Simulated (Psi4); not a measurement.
**SnCl4 (tin tetrachloride) at M06-L/def2-SVP (core potential, ints tolerance 1e-06, sweep point 3)**

What is the vertical electron affinity of SnCl4 (tin tetrachloride) at M06-L/def2-SVP (core potential, ints tolerance 1e-06, sweep point 3)? 

The calculation is run with Psi4 1.11.

4 further runs of the same task are left out: 4 set aside as unsound or not needed. Runs told in other sessions of the task aren't counted.

**What is known from experiment.**

Photoelectron spectroscopy of the gas gives a vertical ionisation energy of 12.13 ± 0.02 eV for the 1t₁ orbital, which is a chlorine lone-pair level by symmetry, and an adiabatic value of 11.88 ± 0.05 eV [1]. The vertical energies of the deeper 2t₂ and 2a₁ orbitals are 14.29 ± 0.01 and 17.36 ± 0.05 eV [1]. The vertical values correspond to a cation held at the geometry of the neutral molecule, the adiabatic one to a relaxed cation.

Vibrational spectroscopy of the gas places the symmetric stretch ν₁ (A₁) at 369.1 cm⁻¹ and the antisymmetric stretch ν₃ (F₂) at 408.2 cm⁻¹, with the bends ν₂ (E) at 95.2 cm⁻¹ and ν₄ (F₂) at 126.1 cm⁻¹ [4]. Anharmonicity puts observed stretching fundamentals slightly below harmonic wavenumbers. The choice of chlorine isotope matters more: only chlorine moves in ν₁, so replacing all ³⁵Cl by ³⁷Cl lowers it by about 10 cm⁻¹.

Gas-phase structural work gives an Sn–Cl bond length of 2.281 Å [2], which fixes the whole geometry of the tetrahedral molecule. Vibrational averaging tends to make a measured bond length slightly longer than the equilibrium distance found by minimising the energy.

Compiled thermochemistry gives a standard enthalpy of formation from the elements of −471.5 kJ/mol [3]. This refers to the gaseous molecule and not to the liquid, the usual form of the compound at room temperature, whose enthalpy of formation is more negative.

Sources

[1] a printed reference work, on photoelectron ionization energies of small inorganic molecules
[2] a printed reference work, on bond lengths and angles of gas-phase molecules
[3] a printed reference work, on standard thermochemical data of inorganic compounds
[4] a printed reference work, on vibrational frequencies of tetrahedral halogeno compounds

The runs below aren't set against these values.

## (1) The structure to begin with

SnCl4 has 5 atoms, charge 0, and is taken as a singlet. As SMILES, `[Cl][Sn]([Cl])([Cl])[Cl]`. The coordinates come from a PBE0-D4/def2-TZVP relaxation.

Bond lengths: Cl1–Sn2 2.287 Å, Sn2–Cl3 2.287 Å, Sn2–Cl4 2.287 Å, Sn2–Cl5 2.287 Å. Angles: Cl1–Sn2–Cl3 109.5°, Cl1–Sn2–Cl4 109.5°, Cl1–Sn2–Cl5 109.5°, Cl3–Sn2–Cl4 109.5°, Cl3–Sn2–Cl5 109.5°, Cl4–Sn2–Cl5 109.5°.

## (2) A single-point energy at M06-L/def2-SVP (core potential, ints tolerance 1e-06, sweep point 3)

The input, calc.py:

```python
import psi4

psi4.set_memory(1600000000)
psi4.set_num_threads(1)
psi4.set_output_file('run.log', False)

geom = psi4.geometry("""
0 1
Cl    -1.096620    -0.161700     2.000940
Sn    -0.000010     0.000000    -0.000030
Cl     1.898840    -1.273760     0.066050
Cl    -1.361990    -0.748170    -1.678550
Cl     0.559780     2.183620    -0.388420
symmetry c1
""")

options = {'basis': 'def2-SVP', 'reference': 'rks', 'puream': True, 'scf_type': 'direct', 'dft_radial_points': 99, 'dft_spherical_points': 590, 'ints_tolerance': 1e-06, 'maxiter': 60}
psi4.set_options(options)

result, w = psi4.energy("m06-l", return_wfn=True)
print('E =', round(result, 9))
```

Command:

```sh
$ python calc.py
```

run.log (excerpt; [...] marks lines left out):

```text
[...]
    !!!  WARNING: ECP capability is in beta. Please check occupations closely.  !!!
[...]
  Running in c1 symmetry.
[...]
  Nuclear repulsion =  591.733398551291884
[...]
  Multiplicity = 1
[...]
  Nalpha       = 45
  Nbeta        = 45
[...]
    Number of basis functions: 98
[...]
   @DF-RKS iter   1: -2054.79457292473717   -9.82394e-01   4.28054e-03 ADIIS/DIIS
[...]
   @RKS iter   9: -2054.87295596793001   -1.67549e-07   1.19145e-07 DIIS
[...]
    Orbital Energies [Eh]
    ---------------------
    Doubly Occupied:
       1A   -101.164420     2A   -101.164347     3A   -101.164340
       4A   -101.164333     5A     -9.433819     6A     -9.433807
       7A     -9.433798     8A     -9.433792     9A     -7.144944
      10A     -7.144935    11A     -7.144927    12A     -7.144922
      13A     -7.136854    14A     -7.136851    15A     -7.136846
      16A     -7.136840    17A     -7.136836    18A     -7.136832
      19A     -7.136829    20A     -7.136826    21A     -5.129781
      22A     -3.482696    23A     -3.482695    24A     -3.482695
      25A     -1.089182    26A     -1.089180    27A     -1.089179
      28A     -1.083739    29A     -1.083737    30A     -0.828508
      31A     -0.796872    32A     -0.796861    33A     -0.796855
      34A     -0.508533    35A     -0.397204    36A     -0.397197
[...]
  @RKS Final Energy: -2054.87295596793001
   => Energetics <=
    Nuclear Repulsion Energy =            591.7333985512918844
    One-Electron Energy =               -4097.1816631095862249
    Two-Electron Energy =                1582.0443916669019018
    DFT Exchange-Correlation Energy =    -131.4690830765376006
    Empirical Dispersion Energy =           0.0000000000000000
    VV10 Nonlocal Energy =                  0.0000000000000000
    Total Energy =                      -2054.8729559679300110
[...]
 Multipole Moments:
 ------------------------------------------------------------------------------------
     Multipole            Electronic (a.u.)      Nuclear  (a.u.)        Total (a.u.)
 ------------------------------------------------------------------------------------
 L = 1.  Multiply by 2.5417464519 to convert [e a0] to [Debye]
 Dipole X            :         -0.0006396            0.0004616           -0.0001781
 Dipole Y            :          0.0000565           -0.0000923           -0.0000358
 Dipole Z            :         -0.0014070            0.0012924           -0.0001146
 Magnitude           :                                                    0.0002147
[...]
```

The script printed:

```text
E = -2054.872955968
```

Run time: 30 s. Hardware: 1 thread of Intel Xeon Platinum 8259CL at 2.50GHz (Skylake/Cascade Lake), shared host; peak memory 0.88 GiB.

## (3) The doublet anion, same level

The input, calc.py:

```python
import psi4

psi4.set_memory(1600000000)
psi4.set_num_threads(1)
psi4.set_output_file('run.log', False)

geom = psi4.geometry("""
-1 2
Cl    -1.096620    -0.161700     2.000940
Sn    -0.000010     0.000000    -0.000030
Cl     1.898840    -1.273760     0.066050
Cl    -1.361990    -0.748170    -1.678550
Cl     0.559780     2.183620    -0.388420
symmetry c1
""")

psi4.set_options({
    'basis': 'def2-SVP',
    'reference': 'uks',
    'puream': True,
    'scf_type': 'direct',
    'dft_radial_points': 99,
    'dft_spherical_points': 590,
    'ints_tolerance': 1e-06,
    'maxiter': 100,
})

energy_value, wavefunction = psi4.energy('m06-l', return_wfn=True)
print(f'total energy {energy_value:.8f} hartree = {energy_value * 27.211386:.5f} eV')
```

Command:

```sh
$ python calc.py
```

run.log (excerpt; [...] marks lines left out):

```text
[...]
    !!!  WARNING: ECP capability is in beta. Please check occupations closely.  !!!
[...]
  Running in c1 symmetry.
[...]
  Nuclear repulsion =  591.733398551291884
[...]
  Multiplicity = 2
[...]
  Nalpha       = 46
  Nbeta        = 45
[...]
    Number of basis functions: 98
[...]
   @DF-UKS iter   1: -2054.75338682372558   -9.41208e-01   5.82940e-03 DIIS/ADIIS
[...]
   @UKS iter  10: -2054.91182011746378   -1.95232e-07   1.25849e-07 DIIS
[...]
   @S^2 Observed:                7.509857478E-01
[...]
  @UKS Final Energy: -2054.91182011746378
   => Energetics <=
    Nuclear Repulsion Energy =            591.7333985512918844
    One-Electron Energy =               -4117.1557013301553525
    Two-Electron Energy =                1602.3919553440191521
    DFT Exchange-Correlation Energy =    -131.8814726826195454
    Empirical Dispersion Energy =           0.0000000000000000
    VV10 Nonlocal Energy =                  0.0000000000000000
    Total Energy =                      -2054.9118201174637761
  UHF NO Occupations:
  HONO-2 :   44  A 1.9999225
  HONO-1 :   45  A 1.9999224
[...]
 Multipole Moments:
 ------------------------------------------------------------------------------------
     Multipole            Electronic (a.u.)      Nuclear  (a.u.)        Total (a.u.)
 ------------------------------------------------------------------------------------
 L = 1.  Multiply by 2.5417464519 to convert [e a0] to [Debye]
 Dipole X            :         -0.0006288            0.0004616           -0.0001673
 Dipole Y            :          0.0000070           -0.0000923           -0.0000853
 Dipole Z            :         -0.0014627            0.0012924           -0.0001703
 Magnitude           :                                                    0.0002535
[...]
```

On the terminal:

```text
total energy -2054.91182012 hartree = -55916.99873 eV
```

It took 41 s on 1 thread of Intel Xeon Platinum 8259CL at 2.50GHz (Skylake/Cascade Lake), shared host; peak memory 0.88 GiB.

## (4) Results

Level: M06-L/def2-SVP (core potential, ints tolerance 1e-06, sweep point 3).

| quantity | value |
| --- | --- |
| singlet SnCl4: total energy | -2054.87296 Eh |
| singlet SnCl4: dipole moment | 0.00 D |
| singlet SnCl4: HOMO energy | -8.58 eV |
| singlet SnCl4: LUMO energy | -3.83 eV |
| singlet SnCl4: HOMO–LUMO gap | 4.76 eV |
| doublet anion: total energy | -2054.91182 Eh |
| doublet anion: HOMO energy (highest over α and β) | 1.72 eV |
| doublet anion: LUMO energy (lowest over α and β) | 2.32 eV |
| doublet anion: ⟨S²⟩ | 0.751 |
| vertical electron affinity (to the doublet anion) | 1.058 eV |

At fixed nuclei the extra electron is bound by 1.06 eV (24 kcal/mol). The basis has no diffuse functions, so the error can be as large as this value. The HOMO (doublet anion) lies at positive energy, 1.72 eV, from the functional's self-interaction, a short basis or an electron that isn't bound; only total energies against the neutral tell.
